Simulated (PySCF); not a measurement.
# AlO (oxoaluminum): UCISD/STO-3G

Aim: the vertical doublet–quartet gap of AlO (oxoaluminum) at UCISD/STO-3G, from 2 runs. The job is set up through a Python script.

The results are computed with PySCF 2.14.0.

17 further runs of the same task are left out: 7 that didn't finish, 10 set aside as unsound or not needed.

**What is known from experiment.**

Q: How long is the bond?
A: A compiled value for the doublet Σ ground state is 1.6176 Å [4].

Q: What is known of its rotation and vibration?
A: For ²⁷Al¹⁶O in its ²Σ⁺ ground state, the compiled equilibrium rotational constant B_e is 0.6413856 cm⁻¹ [5]. The harmonic wavenumber ω_e is given as 979.49 cm⁻¹ [5] and 979.2 cm⁻¹ [1]. Both are harmonic constants, to be set beside a harmonic calculation; anharmonicity puts the observed fundamental lower by roughly 14 cm⁻¹.

Q: How strong is the bond?
A: Compiled spectroscopic data give D₀ = 4.23 × 10⁴ cm⁻¹, counted from the ground vibrational state [1]; this is about 5.2 eV. Two older compiled values lie on either side, at 106 kcal/mol (about 4.6 eV) [2] and 5.98 eV [3]. The first is preferred, since later determinations fall near 5.3 eV and the older two miss them widely.

Q: What separates D₀ from a calculated well depth?
A: Zero-point energy makes the well depth larger than D₀ by about 0.06 eV. A calculation without spin-orbit coupling adds roughly 0.02 eV more, because it misses the lowering of the separated atoms.

Q: What is the enthalpy of formation?
A: Compiled values for the gas are 91.2 kJ/mol [6] and 83.68 kJ/mol [7]. Both are old, and later evaluations are lower, near 67 kJ/mol.

Sources

[1] a printed reference work, on spectroscopic constants of ground-state diatomic molecules
[2] a printed reference work, on flame atomization and dissociation of metal compounds
[3] a printed reference work, on flame emission and atomic absorption spectrometry
[4] a printed reference work, on bond properties of heteronuclear diatomic molecules
[5] a printed reference work, on spectroscopic constants of diatomic molecules
[6] a printed reference work, on standard thermodynamic properties of inorganic substances
[7] a printed reference work, on thermochemical data of aluminium and boron compounds

This is context; the session makes no direct comparison.

### 1 The system as given

The species is AlO (2 atoms), meant as a doublet with charge 0. SMILES: `[O]=[Al]`. Geometry: relaxed at PBE0-D4/def2-TZVP.

Bond lengths: O1–Al2 1.620 Å.

### 2 A single-point energy at UCISD/STO-3G

input.xyz

```xyz
2
AlO
O      0.000000     0.000000    -0.024920
Al     0.000000     0.000000     1.594970
```

input.py

```python
from pyscf import gto, ci

molecule = gto.M(
    atom='input.xyz',
    spin=1,
    charge=0,
    verbose=3,
    max_memory=1860,
    basis='sto-3g',
)

mf = molecule.UHF()
mf.conv_tol = 1e-10
mf.kernel()
if not mf.converged:
    mf = mf.newton().run(mf.mo_coeff, mf.mo_occ)

cisd = ci.CISD(mf, frozen=6)
cisd.kernel()
etot = cisd.e_tot
print('E = %.10f Eh' % etot)
```

Command:

```
OMP_NUM_THREADS=1 python input.py
```

The log of the run:

```text
converged SCF energy = -312.772545391287  <S^2> = 0.77299315  2S+1 = 2.0228625
E(UCISD) = -312.8562172037988  E_corr = -0.08367181251143108
E = -312.8562172038 Eh
```

Wall time 0.68 s (1 thread of Arm Neoverse V2, shared host); peak memory 0.12 GiB.

### 3 The quartet at the same level

mol.xyz

```xyz
2

O      0.000000     0.000000    -0.024920
Al     0.000000     0.000000     1.594970
```

run.py

```python
from pyscf import gto, ci

mol = gto.Mole()
mol.atom = 'mol.xyz'
mol.basis = 'sto-3g'
mol.spin = 3
mol.max_memory = 1860
mol.verbose = 3
mol.build()

mf = mol.UHF()
mf.conv_tol = 1e-10
mf.kernel()
if not mf.converged:
    mf = mf.newton().run(mf.mo_coeff, mf.mo_occ)

cisd = ci.CISD(mf, frozen=6)
cisd.kernel()
energy = cisd.e_tot
print('E = %.10f Eh' % energy)
```

Command:

```
OMP_NUM_THREADS=1 python run.py
```

The log of the run:

```text
WARN: HOMO 0.242350095860705 >= LUMO -0.449768034611519

converged SCF energy = -312.655914882161  <S^2> = 3.7558749  2S+1 = 4.0029364
E(UCISD) = -312.6903473372291  E_corr = -0.03443245506811312
E = -312.6903473372 Eh
```

It took 0.64 s on 1 thread of Arm Neoverse V2, shared host; peak memory 0.12 GiB.

### 4 Results

Level: UCISD/STO-3G, 6 core orbitals frozen.

| quantity | value |
| --- | --- |
| doublet: total energy | -312.85622 Eh |
| doublet: dipole moment (Hartree–Fock density) | 2.06 D |
| doublet: HOMO energy (Hartree–Fock orbitals) (highest over α and β) | -5.52 eV |
| doublet: LUMO energy (Hartree–Fock orbitals) (lowest over α and β) | 8.49 eV |
| doublet: correlation energy (6 core orbitals frozen) | -83.7 mEh |
| doublet: ⟨S²⟩ of the reference determinant | 0.773 |
| quartet: total energy | -312.69035 Eh |
| quartet: dipole moment (Hartree–Fock density) | 2.51 D |
| quartet: HOMO energy (Hartree–Fock orbitals) (highest over α and β) | -0.38 eV |
| quartet: LUMO energy (Hartree–Fock orbitals) (lowest over α and β) | 7.06 eV |
| quartet: correlation energy (6 core orbitals frozen) | -34.4 mEh |
| quartet: ⟨S²⟩ of the reference determinant | 3.756 |
| vertical energy of the quartet above the doublet | 4.514 eV |

At this shape the quartet lies 4.51 eV (435 kJ/mol) above the doublet. In a minimal basis such a difference can be off by several eV, whatever the method.
